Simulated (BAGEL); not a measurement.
**SiH2 (SMILES [H][Si][H]): RI-MP2/def2-SVP (density fitting with svp-jkfit, cc-pvtz-ri for correlation)**

Aim: the energy change on altering one bond length of SiH2 at RI-MP2/def2-SVP (density fitting with svp-jkfit, cc-pvtz-ri for correlation), from 2 runs. 

Program for the calculation: BAGEL 1.2.2.

8 further runs of the same task are left out: 2 that didn't finish, 6 set aside as unsound or not needed.

**What is known from experiment.**

Silylene is a bent molecule with a singlet ground state, in which silicon keeps a lone pair of largely s character and binds the two hydrogens mainly through its p orbitals, so that the H–Si–H angle lies close to a right angle. Reference works give this angle as 92.5° [1] and, for the effective r₀ structure, 92.1° [4]; the Si–H bond length is given as 0.1516 nm [1].

The compiled rotational constants of the ground vibrational level are A₀ = 8.096 cm⁻¹, B₀ = 7.021 cm⁻¹ and C₀ = 3.700 cm⁻¹ [4]. Zero-point motion lowers them slightly, by roughly 2% or less, from the constants of the static equilibrium geometry.

The lone pair also governs the lowest singlet excitation, Ã ¹B₁ ← X̃¹A₁, which promotes one of its electrons into the empty out-of-plane p orbital. Laser-induced fluorescence in silane or disilane plasmas uses excitation at 580 nm [5]. This wavelength pumps a single vibronic band, and is neither an absorption maximum nor a vertical excitation energy.

For the energy of forming the molecule from the elements, a reference work gives an enthalpy of 273 ± 2 kJ/mol for the singlet at 298 K [3]. Older compiled values are lower: kinetic work is quoted at 243, 248, 254 ± 5 and 256 ± 5 kJ/mol [1], and another compilation gives 245.2 ± 15 kJ/mol at 298 K [2]. Later work supports a value near 273 kJ/mol, which is therefore the one to set beside a calculation. The comparison requires the singlet state, since the triplet lies well above it. As compiled figures, these values suit a general check of structure and energetics better than a fine test of method.

Sources

[1] a printed reference work, on structures and heats of formation of silylenes
[2] a printed reference work, on heats of formation of free radicals
[3] a printed reference work, on enthalpies of formation of free radicals
[4] a printed reference work, on rotational constants and geometry of small molecules
[5] a printed reference work, on laser-induced fluorescence detection of plasma species

This is context; the session makes no direct comparison.

## Step 1: Starting point

SiH2 has 3 atoms, charge 0, and is taken as a singlet. SMILES: `[H][Si][H]`. The shape is that of a GFN2-xTB optimisation.

Bond lengths: Si1–H2 1.486 Å, Si1–H3 1.485 Å. Angles: H2–Si1–H3 97.1°.

## Step 2: The energy at RI-MP2/def2-SVP (density fitting with svp-jkfit, cc-pvtz-ri for correlation)

Contents of job.json:

```json
{ "bagel": [

{
  "title": "molecule",
  "basis": "svp",
  "df_basis": "svp-jkfit",
  "geometry": [
    { "atom": "Si", "xyz": [  0.00986437, -0.01542017, -1.23909342 ] },
    { "atom": "H", "xyz": [  2.09803064, -0.03781342,  0.63761249 ] },
    { "atom": "H", "xyz": [ -2.10789501,  0.05323358,  0.60148093 ] }
  ]
},
{ "title": "hf" },
{ "title": "mp2", "ncore": 5, "aux_basis": "cc-pvtz-ri" }

]}
```

Command:

```console
$ BAGEL_NUM_THREADS=1 BAGEL job.json > job.out
```

Log:

```text
* using 1 threads per process

  ===============================================================
  ===============================================================

  *** Geometry ***

  { "atom" : "Si", "xyz" : [      0.009864,     -0.015420,     -1.239093 ] },
  { "atom" : "H", "xyz" : [      2.098031,     -0.037813,      0.637612 ] },
  { "atom" : "H", "xyz" : [     -2.107895,      0.053234,      0.601481 ] },

  Number of auxiliary basis functions:      164

  Since a DF basis is specified, we compute 2- and 3-index integrals:
    o Being stored without compression. Storage requirement is 0.001 GB

  Number of basis functions:       28
  Number of electrons      :       16

    * METHOD: MOLECULE                             0.02

  *** RHF ***

  === Nuclear Repulsion ===
    10.2121888363

      * DIIS with orbital gradients will be used.

  === RHF iteration (svp) ===
      0       -289.91007375          0.01058283           0.00
      1       -289.92318504          0.00259877           0.00
      2       -289.92439560          0.00044611           0.00
      3       -289.92444536          0.00009258           0.00
      4       -289.92444874          0.00001662           0.00
      5       -289.92444883          0.00000148           0.00
      6       -289.92444883          0.00000029           0.00
      7       -289.92444883          0.00000006           0.00
      8       -289.92444883          0.00000001           0.00
    * SCF iteration converged.

    * Permanent dipole moment:
           (    0.002466,    -0.003130,    -0.250711) a.u.

    * METHOD: HF                                   0.04

  *** RHF ***

  === Nuclear Repulsion ===
    10.2121888363

      * DIIS with orbital gradients will be used.

  === RHF iteration (svp) ===
      0       -289.92444883          0.00000000           0.00
    * SCF iteration converged.

    * Permanent dipole moment:
           (    0.002466,    -0.003130,    -0.250711) a.u.

  === DF-MP2 calculation ===

    * freezing 5 orbitals
  Number of auxiliary basis functions:      182

  Since a DF basis is specified, we compute 2- and 3-index integrals:
    o Being stored without compression. Storage requirement is 0.001 GB

  Number of basis functions:       28
  Number of electrons      :       16

    * 3-index integral transformation done
    * assembly done

      MP2 correlation energy:   -0.0865808091      0.02

      MP2 total energy:       -290.0110296379

    * METHOD: MP2                                  0.02

  ===============================================================
```

Run time: 0.22 s. Hardware: 1 thread of Arm Neoverse V1, shared host.

## Step 3: The distorted shape at the same level

Contents of calc.json:

```json
{ "bagel": [

{
  "title": "molecule",
  "basis": "svp",
  "df_basis": "svp-jkfit",
  "angstrom": "false",
  "geometry": [
    { "atom": "Si", "xyz": [  0.22158173, -0.02228365, -1.42309983 ] },
    { "atom": "H", "xyz": [  2.30974799, -0.04467691,  0.45360608 ] },
    { "atom": "H", "xyz": [ -2.10789501,  0.05323358,  0.60148093 ] }
  ]
},
{ "title": "hf" },
{ "title": "mp2", "ncore": 5, "aux_basis": "cc-pvtz-ri" }

]}
```

Command:

```console
$ BAGEL_NUM_THREADS=1 BAGEL calc.json > calc.out
```

Log:

```text
* using 1 threads per process

  ===============================================================
  ===============================================================

  *** Geometry ***

  { "atom" : "Si", "xyz" : [      0.221582,     -0.022284,     -1.423100 ] },
  { "atom" : "H", "xyz" : [      2.309748,     -0.044677,      0.453606 ] },
  { "atom" : "H", "xyz" : [     -2.107895,      0.053234,      0.601481 ] },

  Number of auxiliary basis functions:      164

  Since a DF basis is specified, we compute 2- and 3-index integrals:
    o Being stored without compression. Storage requirement is 0.001 GB

  Number of basis functions:       28
  Number of electrons      :       16

    * METHOD: MOLECULE                             0.02

  *** RHF ***

  === Nuclear Repulsion ===
     9.7473234224

      * DIIS with orbital gradients will be used.

  === RHF iteration (svp) ===
      0       -289.90620461          0.01039505           0.00
      1       -289.91967075          0.00250947           0.00
      2       -289.92089619          0.00050023           0.00
      3       -289.92096311          0.00009955           0.00
      4       -289.92096732          0.00002071           0.00
      5       -289.92096747          0.00000223           0.00
      6       -289.92096747          0.00000059           0.00
      7       -289.92096747          0.00000012           0.00
      8       -289.92096747          0.00000002           0.00
      9       -289.92096747          0.00000000           0.00
    * SCF iteration converged.

    * Permanent dipole moment:
           (   -0.122858,     0.000901,    -0.144324) a.u.

    * METHOD: HF                                   0.04

  *** RHF ***

  === Nuclear Repulsion ===
     9.7473234224

      * DIIS with orbital gradients will be used.

  === RHF iteration (svp) ===
      0       -289.92096747          0.00000000           0.00
    * SCF iteration converged.

    * Permanent dipole moment:
           (   -0.122858,     0.000901,    -0.144324) a.u.

  === DF-MP2 calculation ===

    * freezing 5 orbitals
  Number of auxiliary basis functions:      182

  Since a DF basis is specified, we compute 2- and 3-index integrals:
    o Being stored without compression. Storage requirement is 0.001 GB

  Number of basis functions:       28
  Number of electrons      :       16

    * 3-index integral transformation done
    * assembly done

      MP2 correlation energy:   -0.0866982095      0.02

      MP2 total energy:       -290.0076656782

    * METHOD: MP2                                  0.02

  ===============================================================
```

Wall time 0.22 s (1 thread of Arm Neoverse V1, shared host).

## Step 4: Summary of results

Level: RI-MP2/def2-SVP (density fitting with svp-jkfit, cc-pvtz-ri for correlation), 5 core orbitals frozen.

```
                                                          quantity          value
                                         first shape: total energy  -290.01103 Eh
          first shape: correlation energy (5 core orbitals frozen)      -86.6 mEh
                                     distorted shape: total energy  -290.00767 Eh
      distorted shape: correlation energy (5 core orbitals frozen)      -86.7 mEh
energy change with the Si1–H3 bond stretched from 1.485 to 1.634 Å       0.092 eV
```

What this shows: With the Si1–H3 bond stretched from 1.485 to 1.634 Å the energy rises by 0.09 eV (2.1 kcal/mol). The first shape isn't relaxed at this level, so the change isn't measured from a minimum.
